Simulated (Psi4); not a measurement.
# GeH3Cl (SMILES [Cl][GeH3]): HF/def2-TZVP

What is the energy change on altering one bond length of GeH3Cl at HF/def2-TZVP? 

The results are computed with Psi4 1.11.

1 further run of the same task is left out (set aside as unsound or not needed).

**Experimental background.**

The values here refer to the free GeH₃Cl molecule, a symmetric top of C₃ᵥ symmetry, and all are compiled values from reference works. The Ge–Cl bond length is 2.150 Å, from infrared and microwave spectroscopy of the gas [3]. The total electric dipole moment in the gas phase is 2.13 ± 0.02 D [2].

Vibrational spectroscopy of the gas gives all six fundamentals, three of species a₁ and three doubly degenerate ones of species e. The Ge–H stretches lie at 2121 cm⁻¹ (ν₁, a₁) and 2129.1 cm⁻¹ (ν₄, e) [1]. The GeH₃ deformations follow at 848 cm⁻¹ (ν₂, a₁) and 874.7 cm⁻¹ (ν₅, e), and the GeH₃ rock at 603.9 cm⁻¹ (ν₆, e) [1]. The lowest fundamental, mainly the Ge–Cl stretch, is at 423 cm⁻¹ (ν₃, a₁) [1]. The two Ge–H stretches are thus only about 8 cm⁻¹ apart, with the degenerate one higher, while the two deformations differ by about 27 cm⁻¹ in the same order.

These are observed fundamentals, and anharmonicity places the two Ge–H stretches some tens of cm⁻¹ below the corresponding harmonic frequencies, with much smaller effects expected for the Ge–Cl stretch. The compiled values suit a general check of a calculation better than a fine test.

Sources

[1] a printed reference work, on vibrational frequencies of small polyatomic molecules
[2] a printed reference work, on gas-phase electric dipole moments of inorganic molecules
[3] a printed reference work, on gas-phase molecular structures, bond lengths and angles

The runs below aren't set against these values.

## Step 1: Starting point

GeH3Cl: 5 atoms, total charge 0, spin state singlet. As SMILES, `[Cl][GeH3]`. The coordinates come from a PBE0-D4/def2-TZVP relaxation.

Bond lengths: Cl1–Ge2 2.155 Å, Ge2–H3 1.532 Å, Ge2–H4 1.532 Å, Ge2–H5 1.532 Å. Angles: Cl1–Ge2–H3 107.1°, Cl1–Ge2–H4 107.1°, Cl1–Ge2–H5 107.1°, H3–Ge2–H4 111.7°, H3–Ge2–H5 111.7°, H4–Ge2–H5 111.7°.

## Step 2: The energy at HF/def2-TZVP

Contents of calc.dat:

```
memory 1600 mb

molecule m {
  0 1
  Cl    -1.875800    -0.025100     0.641300
  Ge     0.161800    -0.013900    -0.060600
  H      0.160400     0.656200    -1.438100
  H      0.619000    -1.473700    -0.140600
  H      0.984500     0.782900     0.956700
  symmetry c1
  no_reorient
  no_com
}

set basis def2-TZVP
set puream true
set e_convergence 1e-09
set d_convergence 1e-08
set scf_type pk

energy_value, wavefunction = energy('hf', return_wfn=True)
oeprop(wavefunction, 'LOWDIN_CHARGES', 'QUADRUPOLE', 'MAYER_INDICES', title='HF')
print_variables()
```

Started as:

```console
$ psi4 -i calc.dat -o calc.out -n 1
```

calc.out:

```text
[...]
  Running in c1 symmetry.
[...]
  Nuclear repulsion =  176.393821920947829
[...]
  Multiplicity = 1
[...]
  Nalpha       = 26
  Nbeta        = 26
[...]
    Number of basis functions: 103
[...]
   @RHF iter   1: -2535.40232027022284   -2.76894e+00   2.64910e-02 ADIIS/DIIS
[...]
   @RHF iter  11: -2536.66235942332196   -2.59206e-11   9.17053e-09 DIIS
[...]
    Orbital Energies [Eh]
    ---------------------
    Doubly Occupied:
       1A   -405.269153     2A   -104.817083     3A    -52.176265
       4A    -46.264573     5A    -46.263562     6A    -46.263561
       7A    -10.546228     8A     -8.012903     9A     -8.011809
      10A     -8.011809    11A     -7.220861    12A     -5.198268
      13A     -5.195526    14A     -5.195526    15A     -1.674188
      16A     -1.671168    17A     -1.671168    18A     -1.666409
      19A     -1.666409    20A     -1.079329    21A     -0.740231
      22A     -0.518609    23A     -0.518598    24A     -0.506640
      25A     -0.443040    26A     -0.443035
[...]
  @RHF Final Energy: -2536.66235942332196
   => Energetics <=
    Nuclear Repulsion Energy =            176.3938219209478291
    One-Electron Energy =               -3884.0204580227755287
    Two-Electron Energy =                1170.9642766785061667
    Total Energy =                      -2536.6623594233215044
[...]
 Multipole Moments:
 ------------------------------------------------------------------------------------
     Multipole            Electronic (a.u.)      Nuclear  (a.u.)        Total (a.u.)
 ------------------------------------------------------------------------------------
 L = 1.  Multiply by 2.5417464519 to convert [e a0] to [Debye]
 Dipole X            :         47.9434816          -47.1431866            0.8002950
 Dipole Y            :          1.7166413           -1.7122808            0.0043604
 Dipole Z            :        -16.0377903           15.7620166           -0.2757736
 Magnitude           :                                                    0.8464881
 L = 2.  Multiply by 1.3450342976 to convert [e a0^2] to [Debye ang]
 Quadrupole XX       :       -247.6845051          221.5220825          -26.1624226
 Quadrupole XY       :         -2.5053812            2.4720141           -0.0333671
[...]
```

Wall time 11 s (1 thread of AMD EPYC (Zen 3), shared host); peak memory 0.44 GiB.

## Step 3: The distorted shape

Contents of calc.inp:

```
memory 1600 mb

molecule {
  0 1
  Cl
  Ge 1 R2
  H 2 R3 1 A3
  H 2 R4 3 A4 1 D4
  H 2 R5 4 A5 3 D5

  R2 = 2.155134
  R3 = 1.531843
  A3 = 107.11447
  R4 = 1.531812
  A4 = 111.72742
  D4 = 117.00925
  R5 = 3.3701
  A5 = 111.72076
  D5 = -125.98986
  symmetry c1
}

set globals {
  reference     rhf
  puream        true
  e_convergence 1e-09
  d_convergence 1e-08
  scf_type      pk
}

e, wfn = energy("hf/def2-TZVP", return_wfn=True)
oeprop(wfn, "WIBERG_LOWDIN_INDICES", "MAYER_INDICES", "QUADRUPOLE", title="HF")
print_variables()
```

Started as:

```console
$ psi4 -n 1 calc.inp calc.out
```

calc.out:

```text
[...]
  Running in c1 symmetry.
[...]
  Nuclear repulsion =  169.187764244260507
[...]
  Multiplicity = 1
[...]
  Nalpha       = 26
  Nbeta        = 26
[...]
    Number of basis functions: 103
[...]
   @RHF iter   1: -2534.81858182978476   -2.58792e+00   2.73201e-02 ADIIS/DIIS
[...]
   @RHF iter  13: -2536.46717233530944   -3.63798e-12   3.33919e-09 DIIS
[...]
    Orbital Energies [Eh]
    ---------------------
    Doubly Occupied:
       1A   -405.331350     2A   -104.852355     3A    -52.236236
       4A    -46.324992     5A    -46.323762     6A    -46.322893
       7A    -10.580634     8A     -8.047199     9A     -8.046092
      10A     -8.046011    11A     -7.279094    12A     -5.255993
      13A     -5.253992    14A     -5.251833    15A     -1.731311
      16A     -1.729874    17A     -1.726846    18A     -1.724759
      19A     -1.723060    20A     -1.109100    21A     -0.746395
      22A     -0.551593    23A     -0.537146    24A     -0.495393
      25A     -0.473048    26A     -0.301285
[...]
  @RHF Final Energy: -2536.46717233530944
   => Energetics <=
    Nuclear Repulsion Energy =            169.1877642442605065
    One-Electron Energy =               -3867.3053824217672627
    Two-Electron Energy =                1161.6504458421968593
    Total Energy =                      -2536.4671723353098969
[...]
 Multipole Moments:
 ------------------------------------------------------------------------------------
     Multipole            Electronic (a.u.)      Nuclear  (a.u.)        Total (a.u.)
 ------------------------------------------------------------------------------------
 L = 1.  Multiply by 2.5417464519 to convert [e a0] to [Debye]
 Dipole X            :         -2.7208962            1.5289833           -1.1919130
 Dipole Y            :         -1.5709277            0.8827919           -0.6881357
 Dipole Z            :          1.4092016           -1.1601999            0.2490017
 Magnitude           :                                                    1.3986383
 L = 2.  Multiply by 1.3450342976 to convert [e a0^2] to [Debye ang]
 Quadrupole XX       :        -63.1250277           33.4123508          -29.7126769
 Quadrupole XY       :        -15.5969209           12.6618514           -2.9350695
[...]
```

It took 14 s on 1 thread of AMD EPYC (Zen 3), shared host; peak memory 0.44 GiB.

## Step 4: What came out

Level: HF/def2-TZVP.

| quantity | value |
| --- | --- |
| first shape: total energy | -2536.66236 Eh |
| first shape: dipole moment | 2.15 D |
| first shape: HOMO energy | -12.06 eV |
| first shape: LUMO energy | 3.08 eV |
| first shape: HOMO–LUMO gap | 15.13 eV |
| distorted shape: total energy | -2536.46717 Eh |
| distorted shape: dipole moment | 3.55 D |
| distorted shape: HOMO energy | -8.20 eV |
| distorted shape: LUMO energy | -1.62 eV |
| distorted shape: HOMO–LUMO gap | 6.58 eV |
| energy change with the Ge2–H5 bond stretched from 1.532 to 3.370 Å | 5.311 eV |

One bond (distorted shape) is far stretched, which a spin-restricted single reference describes badly; a broken-symmetry solution may lie lower. With the Ge2–H5 bond stretched from 1.532 to 3.370 Å the energy rises by 5.31 eV (512 kJ/mol). The first shape isn't relaxed at this level, so the change isn't measured from a minimum. A restricted reference can't describe the breaking bond well at this length.
